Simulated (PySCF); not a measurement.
**RbCl (SMILES [Cl][Rb]) at wB97M-V/def2-TZVPP (core potential)**

What is the vertical ionisation energy of RbCl at wB97M-V/def2-TZVPP (core potential)? Input form: a Python script.

The results are computed with PySCF 2.14.0.

7 further runs of the same task are left out: 2 that didn't finish, 5 set aside as unsound or not needed. Runs told in other sessions of the task aren't counted.

**Experimental background.**

These values come from reference works and describe the diatomic molecule in the gas phase. Microwave spectroscopy gives an equilibrium bond length $r_e = 2.7869\ \mathrm{\AA}$ [6]; a second compilation has the rounded figure $2.79\ \mathrm{\AA}$ [5]. The dipole moment is $10.48\ \mathrm{D}$ [5], against roughly $13\ \mathrm{D}$ for two unit point charges at this distance, the difference reflecting the mutual polarization of the ions. The electron affinity of the molecule is $0.544 \pm 0.01\ \mathrm{eV}$ [1].

For the $^{35}\mathrm{Cl}$ nucleus the quadrupole coupling is $0.774\ \mathrm{MHz}$ in magnitude [7], also compiled as $eqQ = 0.77\ \mathrm{MHz}$ [8]. This is tiny beside the coupling in a free chlorine atom, as befits a nearly closed-shell chloride ion.

The dissociation energy $D_e$ to the separated ions $\mathrm{Rb^+}$ and $\mathrm{Cl^-}$ is $4.917\ \mathrm{eV}$ [2]. Atomization to neutral Rb and Cl takes $100.5\ \mathrm{kcal/mol}$ [3], or about $4.4\ \mathrm{eV}$. The ionic limit lies higher by the ionization energy of Rb less the electron affinity of Cl, roughly $0.6\ \mathrm{eV}$, so the two energies are consistent. Both $r_e$ and $D_e$ refer to the minimum of the potential curve and can be compared with a static calculation without vibrational correction.

More doubtful is a bond dissociation energy of $444\ \mathrm{kJ/mol}$ [4], an older compiled value that lies above the usual figure of about $428\ \mathrm{kJ/mol}$.

Sources

[1] a printed reference work, on electron affinities of molecules and radicals
[2] a printed reference work, on ionic bond model for alkali halide molecules
[3] a printed reference work, on bond energies and atomization of binary compounds
[4] a printed reference work, on melting points, boiling points and bond dissociation energies
[5] a printed reference work, on dipole moments and bond data of small molecules
[6] a printed reference work, on gas-phase molecular structures of inorganic molecules
[7] a printed reference work, on nuclear quadrupole coupling in diatomic halides
[8] a printed reference work, on nuclear quadrupole coupling constants in molecules

The runs below aren't set against these values.

### Step 1. The system as given

RbCl has 2 atoms, charge 0, and is taken as a singlet. SMILES: `[Cl][Rb]`. The shape comes from GFN2-xTB, which is rough for such elements, and wasn't checked as a minimum.

Bond lengths: Cl1–Rb2 2.715 Å.

### Step 2. The energy at wB97M-V/def2-TZVPP (core potential)

Input file input.py:

```python
from pyscf import gto, dft

mol = gto.M(
    atom='Cl 0.000000 0.000000 0.000000; Rb 0.000000 0.000000 2.714820',
    verbose=3,
    max_memory=1860,
    basis='def2-tzvpp',
    ecp={'Rb': 'def2-svp'},
)

calc0 = dft.RKS(mol)
calc0.xc = 'wb97m-v'
calc0.grids.level = 5
calc0.nlcgrids.level = 1
calc0.conv_tol = 1e-10
calc0.kernel()
if not calc0.converged:
    calc0 = calc0.newton().run(calc0.mo_coeff, calc0.mo_occ)

etot = calc0.e_tot
print('E(%s) = %.9f' % ('WB97M-V', etot))
```

Command:

```bash
$ OMP_NUM_THREADS=1 python input.py
```

The program printed:

```text
converged SCF energy = -484.304402569208
E(WB97M-V) = -484.304402569
```

Run time: 22 s. Hardware: 1 thread of Arm Neoverse V1, shared host; peak memory 0.43 GiB.

### Step 3. The doublet cation at the same level

Input file input.py:

```python
from pyscf import gto, dft

molecule = gto.M(
    atom=[
    ('Cl', (0.000000, 0.000000, 0.000000)),
    ('Rb', (0.000000, 0.000000, 2.714820)),
],
    ecp={'Rb': 'def2-svp'},
    basis='def2-tzvpp',
    max_memory=1860,
    charge=1,
    spin=1,
    verbose=3,
)

ks = dft.UKS(molecule)
ks.xc = 'wb97m-v'
ks.nlcgrids.level = 1
ks.conv_tol = 1e-10
ks.grids.level = 5
ks.kernel()
if not ks.converged:
    ks = ks.newton().run(ks.mo_coeff, ks.mo_occ)

e_tot = ks.e_tot
print('E(%s) = %.9f' % ('WB97M-V', e_tot))
```

Command:

```bash
$ OMP_NUM_THREADS=1 python input.py
```

The program printed:

```text
WARN: HOMO -0.52822641656697 >= LUMO -0.528226416566953

converged SCF energy = -483.985058097495  <S^2> = 0.75214119  2S+1 = 2.00214
E(WB97M-V) = -483.985058097
```

Run time: 29 s. Hardware: 1 thread of Arm Neoverse V1, shared host; peak memory 0.43 GiB.

### Step 4. Summary of results

Level: wB97M-V/def2-TZVPP (core potential).

```
                                          quantity          value
                        singlet RbCl: total energy  -484.30440 Eh
                       singlet RbCl: dipole moment        10.29 D
                         singlet RbCl: HOMO energy       -8.28 eV
                         singlet RbCl: LUMO energy       -0.79 eV
                       singlet RbCl: HOMO–LUMO gap        7.49 eV
                      doublet cation: total energy  -483.98506 Eh
doublet cation: HOMO energy (highest over α and β)      -17.01 eV
 doublet cation: LUMO energy (lowest over α and β)       -9.14 eV
                              doublet cation: ⟨S²⟩          0.752
vertical ionisation energy (to the doublet cation)       8.690 eV
```

**Reading.** The vertical ionisation energy comes to 8.69 eV (838 kJ/mol). The negative HOMO energy of the first species, 8.28 eV, lies 0.41 eV below that difference.
